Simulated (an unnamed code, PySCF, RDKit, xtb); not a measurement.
# Solving CSeO, step by step, part 2 of 3

Given the formula CSeO and nothing else, which arrangement of the atoms is the most stable in the gas at 298.15 K, and what are its properties?

xtb, the unnamed code and PySCF; isolated molecules. Earlier steps stand in the parts before.

**7. Are they minima? Harmonic frequencies**

The lowest few in one piece go on as finalists. Harmonic vibrations at PBE0-D3(BJ)/def2-SVP test each finalist and give the zero-point energy and the thermal terms. The first, c699a:

The input, input.yaml:

```yaml
crystal:
  periodic: [false, false, false]
  atoms:
    - symbol: C
      position_ang: [0.000000, 0.000000, -0.184440]
    - symbol: O
      position_ang: [0.000000, 0.000000, -1.338399]
    - symbol: Se
      position_ang: [0.000000, 0.000000, 1.522839]
basis:
  gaussian:
    orbitals: def2-SVP
hamiltonian:
  xc: {name: PBE0}
  dispersion: d3bj
scf:
  lower_state_search: off
phonons: {}
```

Launch:

```sh
$ dft run input.yaml --threads 1 --pin off --max-ram 2610MiB --events-out events.jsonl --progress --plain --runs-dir runs
```

The program printed, cut to the lines that bear on the results:

```text
Warning: RAYON_NUM_THREADS=1 ignored (pool sized by the plan → 1); use --threads N
Functional definition: PBE0
  name "PBE0"
[...]
630 factors; integrals over basis functions are off by at most 5.3e-4 eV
[...]
mean field -68412.31805932 eV, -2514.1063171452 hartree, gradient 4.7e-6 eV, S^2 0.000000; 0 other end points of the search recorded, 0 dependent functions left out
[...]
Atom 0 at     0.000000     0.000000    -0.184440 Å, force     0.000000    -0.000000    -0.002294 eV/Å
Atom 1 at     0.000000     0.000000    -1.338399 Å, force    -0.000000     0.000000     0.000978 eV/Å
Atom 2 at     0.000000     0.000000     1.522839 Å, force    -0.000000     0.000000     0.001316 eV/Å
Dipole moment:    -0.000000     0.000000     0.143702 e Å
Vibrations: 477.55 477.55 686.62 2157.41 cm⁻¹, zero-point energy 0.235517 eV
Checks for a lower state left out: stability, starts, cluster_reference, orbital_swaps, neighbouring_geometries, increment
```

It took 54 s on 1 thread of AMD EPYC (Zen 3), shared host.

**8. Zero-point energy and free-energy terms**

At 298.15 K and 1 atm, ideal gas, rigid rotor and harmonic oscillator:

```tsv
label	SMILES	spin	point group	lowest mode (cm⁻¹)	zero-point (kcal/mol)	G − E (kcal/mol)
c699a	O=C=[Se]	singlet	C∞v	478	5.4	-9.5
c699at	[O][C][Se] ‡	triplet	Cs	220	3.8	-13.5
c884	[C-]1=[O+][Se]1	singlet	Cs	294	3.6	-13.0
```

‡ marks the bonded skeleton alone, with all bonds drawn single: no Lewis structure was assigned that passes a check against the bond lengths.

**9. Last filter: a higher level**

Single points at CCSD(T)/def2-TZVPP on the refined geometries decide the order.

c699a, CCSD(T)/def2-TZVPP:

The input, input.yaml:

```yaml
crystal:
  periodic: [false, false, false]
  atoms:
    - {symbol: C, position_ang: [0.000000, 0.000000, -0.184440]}
    - {symbol: O, position_ang: [0.000000, 0.000000, -1.338399]}
    - {symbol: Se, position_ang: [0.000000, 0.000000, 1.522839]}
basis:
  gaussian:
    orbitals: def2-TZVPP
correlation:
  method: ccsd_t
  frozen_orbitals: {C: 1, O: 1, Se: 9}
magnetization:
  spin_polarized: false
  initial_magnetization: 0
```

Launch:

```sh
$ dft run input.yaml --threads 1 --pin off --max-ram 2610MiB --events-out events.jsonl --progress --plain --runs-dir runs
```

The program printed, cut to the lines that bear on the results:

```text
Warning: RAYON_NUM_THREADS=1 ignored (pool sized by the plan → 1); use --threads N
Functional definition: HF
  name "HF"
[...]
734 factors; integrals over basis functions are off by at most 1.3e-3 eV
[...]
mean field -68372.18824194 eV, -2512.6315735574 hartree, gradient 2.6e-6 eV, S^2 0.000000; 0 other end points of the search recorded, 0 dependent functions left out
11 core orbitals not correlated: weight in the atoms' cores, before any rotation towards them, 1.000 or more for the frozen orbitals, at most 0.000 for the correlated occupied ones
reference -68372.18824194 eV, -2512.6315735574 hartree; 13, 13 occupied and 86, 86 virtual orbitals, 734 factors
second order -17.46887798 eV of doubles, -0.00000000 eV of singles
cycle   1  -16.56371284 eV  change    9.1e-1 eV  update   1.3e-1
[...]
cycle  10  -17.25713633 eV  change   -3.6e-6 eV  update   1.1e-5
perturbative correction -0.89416161 eV, -0.0328598332 hartree
Total energy: -68390.33953988 eV, -2513.2986214534 hartree
```

Run time: 19 s. Hardware: 1 thread of AMD EPYC (Zen 3), shared host.

**10. c699at at CCSD(T)/def2-TZVPP**

The input, input.yaml:

```yaml
crystal:
  periodic: [false, false, false]
  atoms:
    - symbol: C
      position_ang: [1.589253, -0.629994, -0.466381]
    - symbol: O
      position_ang: [1.635143, -0.706398, 0.692583]
    - symbol: Se
      position_ang: [-0.091842, -0.246803, -1.493559]
basis:
  gaussian:
    orbitals: def2-TZVPP
magnetization:
  spin_polarized: true
  initial_magnetization: 2
correlation:
  method: ccsd_t
  frozen_orbitals: {C: 1, O: 1, Se: 9}
scf:
  omitted_lower_state_checks: [cluster_reference]
```

Launch:

```sh
$ dft run input.yaml --threads 1 --pin off --max-ram 2610MiB --events-out events.jsonl --progress --plain --runs-dir runs
```

The program printed, cut to the lines that bear on the results:

```text
Warning: RAYON_NUM_THREADS=1 ignored (pool sized by the plan → 1); use --threads N
Functional definition: HF
  name "HF"
[...]
736 factors; integrals over basis functions are off by at most 1.1e-3 eV
[...]
mean field -68370.48476417 eV, -2512.5689719041 hartree, gradient 2.7e-6 eV, S^2 2.045353; 7 other end points of the search recorded, 0 dependent functions left out
11 core orbitals not correlated: weight in the atoms' cores, before any rotation towards them, 1.000 or more for the frozen orbitals, at most 0.000 for the correlated occupied ones
reference -68370.48476417 eV, -2512.5689719041 hartree; 14, 12 occupied and 85, 87 virtual orbitals, 736 factors
second order -16.18559693 eV of doubles, -0.00000000 eV of singles
cycle   1  -15.79513904 eV  change    3.9e-1 eV  update   1.2e-1
[...]
cycle  12  -16.44179013 eV  change   -8.7e-6 eV  update   1.3e-5
perturbative correction -0.75953276 eV, -0.0279123141 hartree
Total energy: -68387.68608706 eV, -2513.2011088610 hartree
Checks for a lower state left out: cluster_reference
```

Wall time 86 s (1 thread of AMD EPYC (Zen 3), shared host); peak memory 0.69 GiB.

For c884 the log finds that unrestricted Hartree-Fock orbitals lie lower, a sign to watch the closed-shell reference there.

**11. Putting it together**

Energies in kcal/mol from c699a; G adds the thermal terms to the CCSD(T)/def2-TZVPP energy. The columns left of the relaxed level are at the tight-binding geometries.

```tsv
label	SMILES	spin	r2SCAN-D4/def2-SVP	PBE0-D3(BJ)/def2-SVP	HF/def2-TZVPP	MP2/def2-TZVPP	CCSD(T)/def2-TZVPP	G	share at equilibrium	T1
c699a	O=C=[Se]	singlet	0.0	0.0	0.0	0.0	0.0	0.0	100.0 %	0.016
c699at	[O][C][Se] ‡	triplet	109.9	60.6	39.3	68.9	61.2	57.2	< 0.1 %	0.018
c884	[C-]1=[O+][Se]1	singlet	85.8	83.7	77.6	84.8	76.4	72.9	< 0.1 %	0.020
```

‡ marks the bonded skeleton alone, with all bonds drawn single: no Lewis structure was assigned that passes a check against the bond lengths.

Lowest found: c699a, `O=C=[Se]`, a singlet of point group C∞v. Bond lengths: C1–O2 1.154 Å, C1–Se3 1.707 Å. Angles: O2–C1–Se3 180.0°.

```xyz
3

C     0.0000    0.0000   -0.1844
O     0.0000    0.0000   -1.3384
Se    0.0000    0.0000    1.5228
```

**12. Density, orbitals and dipole (PBE0/def2-TZVPD)**

The input, input.yaml:

```yaml
crystal:
  periodic: [false, false, false]
  atoms:
    - {symbol: C, position_ang: [0.000000, 0.000000, -0.184440]}
    - {symbol: O, position_ang: [0.000000, 0.000000, -1.338399]}
    - {symbol: Se, position_ang: [0.000000, 0.000000, 1.522839]}
basis:
  gaussian: {orbitals: def2-TZVPD}
hamiltonian: {xc: pbe0}
output: {forces: true, orbitals: {seedname: orbitals}}
```

Launch:

```sh
$ dft run input.yaml --threads 1 --pin off --max-ram 2610MiB --events-out events.jsonl --progress --plain --runs-dir runs
```

The program printed, cut to the lines that bear on the results:

```text
Warning: RAYON_NUM_THREADS=1 ignored (pool sized by the plan → 1); use --threads N
Functional definition: PBE0
  name "PBE0"
[...]
811 factors; their error is unknown
[...]
mean field -68423.95100289 eV, -2514.5338199363 hartree, gradient 2.1e-5 eV, S^2 0.000000; 0 other end points of the search recorded, 0 dependent functions left out
[...]
reference -68423.95103554 eV, -2514.5338211361 hartree; 24, 24 occupied and 110, 110 virtual orbitals, 811 factors
Total energy: -68423.95103554 eV, -2514.5338211361 hartree
Atom 0 at     0.000000     0.000000    -0.184440 Å, force    -0.000000    -0.000000    -0.444729 eV/Å
Atom 1 at     0.000000     0.000000    -1.338399 Å, force    -0.000000     0.000000     0.492221 eV/Å
Atom 2 at     0.000000     0.000000     1.522839 Å, force     0.000000     0.000000    -0.047493 eV/Å
Dipole moment:     0.000000     0.000000     0.165300 e Å
```

Wall time 9.3 s (1 thread of AMD EPYC (Zen 3), shared host).

**13. Frequencies after a tight-binding relaxation (GFN2-xTB)**

The input, start.xyz:

```xyz
3
c699a
C      0.000000     0.000000    -0.184440
O      0.000000     0.000000    -1.338399
Se     0.000000     0.000000     1.522839
```

Launch:

```sh
$ xtb start.xyz --gfn 2 --ohess tight
```

The program printed, cut to the lines that bear on the results:

```text
[...]
         ::                     SUMMARY                     ::
         :::::::::::::::::::::::::::::::::::::::::::::::::::::
         :: total energy              -9.378994993331 Eh    ::
         :: gradient norm              0.000010031887 Eh/a0 ::
         :: HOMO-LUMO gap              4.103439542680 eV    ::
         ::.................................................::
         :: SCC energy                -9.471314046732 Eh    ::
         :: -> isotropic ES            0.013255410754 Eh    ::
         :: -> anisotropic ES          0.001128932940 Eh    ::
         :: -> anisotropic XC          0.001301806561 Eh    ::
         :: -> dispersion             -0.001267329932 Eh    ::
         :: repulsion energy           0.092319053402 Eh    ::
         :: add. restraining           0.000000000000 Eh    ::
         :: total charge              -0.000000000000 e     ::
         :::::::::::::::::::::::::::::::::::::::::::::::::::::
[...]
          | TOTAL ENERGY               -9.378994993331 Eh   |
          | TOTAL ENTHALPY             -9.366739314236 Eh   |
          | TOTAL FREE ENERGY          -9.394656566116 Eh   |
          | GRADIENT NORM               0.000010064528 Eh/α |
[...]
```

**14. Electronic excitations (TD-CAM-B3LYP/def2-SVPD)**

An in-house driver calls PySCF's response routines at TD-CAM-B3LYP/def2-SVPD; it has no typed input.

The program printed:

```text
coarse grid: 17696 points
cycle   1  E = -2514.4979889762  dE = -3.893e-01  |g| = 6.896e-01  |ddm| = 2.375e+00
cycle   2  E = -2514.2997839942  dE =  1.982e-01  |g| = 1.273e+00  |ddm| = 1.263e+00
cycle   3  E = -2514.5955058507  dE = -2.957e-01  |g| = 1.070e-01  |ddm| = 8.213e-01
cycle   4  E = -2514.5979247620  dE = -2.419e-03  |g| = 6.135e-02  |ddm| = 1.718e-01
cycle   5  E = -2514.5988517433  dE = -9.270e-04  |g| = 1.118e-02  |ddm| = 5.968e-02
cycle   6  E = -2514.5988665546  dE = -1.481e-05  |g| = 1.869e-03  |ddm| = 8.861e-03
cycle   7  E = -2514.5988672819  dE = -7.273e-07  |g| = 3.005e-04  |ddm| = 3.568e-03
final grid: 35496 points
cycle   8  E = -2514.5988434147  dE = -1.302e-08  |g| = 2.753e-04  |ddm| = 6.789e-04
cycle   9  E = -2514.5988434034  dE =  1.134e-08  |g| = 3.680e-04  |ddm| = 5.483e-04
cycle  10  E = -2514.5988434251  dE = -2.170e-08  |g| = 7.668e-05  |ddm| = 2.986e-04
cycle  11  E = -2514.5988434261  dE = -1.050e-09  |g| = 5.142e-06  |ddm| = 5.562e-05
cycle  12  E = -2514.5988434262  dE = -1.046e-11  |g| = 3.771e-06  |ddm| = 8.904e-06
converged SCF energy = -2514.5988434262

Static polarisability (au): isotropic 41.103, principal 31.578 31.578 60.152

Singlet excitations
state   eV       nm        f      main configurations
  1   4.8328    256.5   0.00000   H->L 0.49, H-1->L+1 0.49
  2   5.1015    243.0   0.00000   H->L+1 0.50, H-1->L 0.50
  3   5.1015    243.0   0.00000   H-1->L+1 0.50, H->L 0.50
  4   6.6230    187.2   0.02714   H->L+2 0.87
  5   6.6230    187.2   0.02714   H-1->L+2 0.87
  6   7.4206    167.1   0.05996   H->L+3 0.71, H->L+6 0.13
  7   7.4206    167.1   0.05996   H-1->L+3 0.71, H-1->L+6 0.13
  8   7.5424    164.4   0.64038   H-1->L 0.42, H->L+1 0.42

Triplet excitations (Tamm-Dancoff, eV): 4.2268 4.5018 4.5018
```

The roots found:

```tsv
excited state	energy (eV)	strength
1	4.833	0.0000
2	5.101	0.0000
3	5.101	0.0000
4	6.623	0.0271
5	6.623	0.0271
6	7.421	0.0600
7	7.421	0.0600
8	7.542	0.6404
```

**15. NMR shieldings (GIAO PBE0/pcSseg-1)**

An in-house driver calls PySCF's response routines at GIAO PBE0/pcSseg-1; it has no typed input.

The program printed:

```text
coarse grid: 17696 points
cycle   1  E = -2514.1365490904  dE = -4.981e-01  |g| = 8.927e-01  |ddm| = 2.102e+00
cycle   2  E = -2513.7743138675  dE =  3.622e-01  |g| = 1.575e+00  |ddm| = 1.056e+00
cycle   3  E = -2514.1908059378  dE = -4.165e-01  |g| = 3.716e-01  |ddm| = 9.682e-01
cycle   4  E = -2514.2123824897  dE = -2.158e-02  |g| = 1.586e-01  |ddm| = 3.823e-01
cycle   5  E = -2514.2195652843  dE = -7.183e-03  |g| = 5.278e-02  |ddm| = 1.973e-01
cycle   6  E = -2514.2201901397  dE = -6.249e-04  |g| = 5.834e-03  |ddm| = 4.950e-02
cycle   7  E = -2514.2201958141  dE = -5.674e-06  |g| = 8.822e-04  |ddm| = 6.458e-03
final grid: 35496 points
cycle   8  E = -2514.2201813776  dE =  1.794e-08  |g| = 9.472e-04  |ddm| = 1.763e-03
cycle   9  E = -2514.2201808633  dE =  5.144e-07  |g| = 1.592e-03  |ddm| = 2.210e-03
cycle  10  E = -2514.2201815314  dE = -6.681e-07  |g| = 4.975e-04  |ddm| = 1.733e-03
cycle  11  E = -2514.2201815760  dE = -4.454e-08  |g| = 6.064e-05  |ddm| = 3.547e-04
cycle  12  E = -2514.2201815767  dE = -7.171e-10  |g| = 2.181e-05  |ddm| = 5.246e-05
converged SCF energy = -2514.2201815767

GIAO shielding tensors (ppm)
atom      isotropic    diamagn.    paramagn.     s11        s22        s33       span
  0 C       10.083     263.064    -252.981   -130.441   -130.441    291.130    421.572
  1 O       23.851     399.433    -375.582   -172.102   -172.102    415.757    587.859
  2 Se    2277.632    2998.325    -720.693   1912.485   1912.485   3007.925   1095.440
```

Isotropic shieldings, averaged over atoms that the bond graph makes equivalent (absolute, not shifts; non-relativistic, which misses 10 ppm and more beside bromine and heavier atoms):

```tsv
atoms	shielding (ppm)
C1	10.1
O2	23.9
Se3	2277.6
```

**16. The cation at the same geometry (PBE0/def2-TZVPD)**

The input, input.yaml:

```yaml
basis:
  gaussian: {orbitals: def2-TZVPD}
crystal:
  periodic: [false, false, false]
  atoms:
    - symbol: C
      position_ang: [0.000000, 0.000000, -0.184440]
    - symbol: O
      position_ang: [0.000000, 0.000000, -1.338399]
    - symbol: Se
      position_ang: [0.000000, 0.000000, 1.522839]
total_charge: 1
magnetization: {spin_polarized: true, initial_magnetization: 1}
hamiltonian: {xc: pbe0}
```

Launch:

```sh
$ dft run input.yaml --threads 1 --pin off --max-ram 2610MiB --events-out events.jsonl --progress --plain --runs-dir runs
```

The program printed, cut to the lines that bear on the results:

```text
Warning: RAYON_NUM_THREADS=1 ignored (pool sized by the plan → 1); use --threads N
Functional definition: PBE0
  name "PBE0"
[...]
811 factors; their error is unknown
[...]
mean field -68413.39287698 eV, -2514.1458159658 hartree, gradient 3.3e-5 eV, S^2 0.759901; 0 other end points of the search recorded, 0 dependent functions left out
reference -68413.39290013 eV, -2514.1458168165 hartree; 24, 23 occupied and 110, 111 virtual orbitals, 811 factors
Total energy: -68413.39290013 eV, -2514.1458168165 hartree
```

Wall time 14 s (1 thread of AMD EPYC (Zen 3), shared host).

Difference from the parent: 10.56 eV.

**17. The anion at the same geometry (PBE0/def2-TZVPD)**

Edit input.yaml of step 16 so:

```diff
@@ -1,3 +1 @@
-basis:
-  gaussian: {orbitals: def2-TZVPD}
 crystal:
@@ -11,4 +9,7 @@
       position_ang: [0.000000, 0.000000, 1.522839]
-total_charge: 1
+basis:
+  gaussian: {orbitals: def2-TZVPD}
 magnetization: {spin_polarized: true, initial_magnetization: 1}
+scf: {lower_state_search: off}
+total_charge: -1
 hamiltonian: {xc: pbe0}
```

Launch:

```sh
$ dft run input.yaml --threads 1 --pin off --max-ram 2610MiB --events-out events.jsonl --progress --plain --runs-dir runs
```

The program printed, cut to the lines that bear on the results:

```text
Warning: RAYON_NUM_THREADS=1 ignored (pool sized by the plan → 1); use --threads N
Functional definition: PBE0
  name "PBE0"
[...]
811 factors; their error is unknown
[...]
a density is far from that of the atoms, so the factors are made again for it
900 factors; integrals over basis functions are off by at most 1.0e-3 eV
mean field -68423.21054111 eV, -2514.5066084678 hartree, gradient 3.4e-6 eV, S^2 0.755499; 0 other end points of the search recorded, 0 dependent functions left out
reference -68423.21057429 eV, -2514.5066096874 hartree; 25, 24 occupied and 109, 110 virtual orbitals, 900 factors
Total energy: -68423.21057429 eV, -2514.5066096874 hartree
Checks for a lower state left out: stability, starts, cluster_reference, orbital_swaps, neighbouring_geometries, increment
```

It took 29 s on 1 thread of AMD EPYC (Zen 3), shared host.

Parent less the species with the added electron: -0.74 eV. The extra electron isn't bound at this geometry, so the number measures the basis, not the molecule.

**18. The triplet at the same geometry (PBE0/def2-TZVPD)**

The input, input.yaml:

```yaml
crystal:
  periodic: [false, false, false]
  atoms:
    - {symbol: C, position_ang: [0.000000, 0.000000, -0.184440]}
    - {symbol: O, position_ang: [0.000000, 0.000000, -1.338399]}
    - {symbol: Se, position_ang: [0.000000, 0.000000, 1.522839]}
basis:
  gaussian:
    orbitals: def2-TZVPD
magnetization:
  spin_polarized: true
  initial_magnetization: 2
hamiltonian:
  xc: {name: PBE0}
```

Launch:

```sh
$ dft run input.yaml --threads 1 --pin off --max-ram 2610MiB --events-out events.jsonl --progress --plain --runs-dir runs
```

The program printed, cut to the lines that bear on the results:

```text
Warning: RAYON_NUM_THREADS=1 ignored (pool sized by the plan → 1); use --threads N
Functional definition: PBE0
  name "PBE0"
[...]
811 factors; their error is unknown
[...]
mean field -68419.56294934 eV, -2514.3725619427 hartree, gradient 3.6e-5 eV, S^2 2.007736; 3 other end points of the search recorded, 0 dependent functions left out
reference -68419.56299105 eV, -2514.3725634757 hartree; 25, 23 occupied and 109, 111 virtual orbitals, 811 factors
Total energy: -68419.56299105 eV, -2514.3725634757 hartree
```

It took 42 s on 1 thread of AMD EPYC (Zen 3), shared host.

It lies 4.39 eV above the singlet.

**19. Stability of the closed-shell solution (PBE0/def2-SVP)**

The input, input.py:

```python
from pyscf import gto, dft

molecule = gto.M(
    atom=[
    ('C', (0.000000, 0.000000, -0.184440)),
    ('O', (0.000000, 0.000000, -1.338399)),
    ('Se', (0.000000, 0.000000, 1.522839)),
],
    spin=0,
    max_memory=1860,
    charge=0,
    verbose=3,
    basis='def2-svp',
)

calc0 = dft.RKS(molecule)
calc0.xc = 'pbe0'
calc0 = calc0.density_fit(auxbasis='def2-universal-jkfit')
calc0.max_cycle = 100
calc0.grids.level = 3
calc0.kernel()
if not calc0.converged:
    calc0 = calc0.newton().run(calc0.mo_coeff, calc0.mo_occ)

e_final = calc0.e_tot
print('Final energy', e_final)
mo_i, mo_e, stable_i, stable_e = calc0.stability(internal=True, external=True, return_status=True)
print('stable: internal', stable_i, 'external', stable_e)
```

Launch:

```sh
$ OMP_NUM_THREADS=1 python input.py
```

The program printed:

```text
converged SCF energy = -2514.10630758692
Final energy -2514.106307586922
<class 'pyscf.df.df_jk.DFRKS'> wavefunction is stable in the internal stability analysis
<class 'pyscf.df.df_jk.DFRKS'> wavefunction is stable in the real -> complex stability analysis
<class 'pyscf.df.df_jk.DFRKS'> wavefunction is stable in the RHF/RKS -> UHF/UKS stability analysis
stable: internal True external True
```

[end of part 2 of 3]
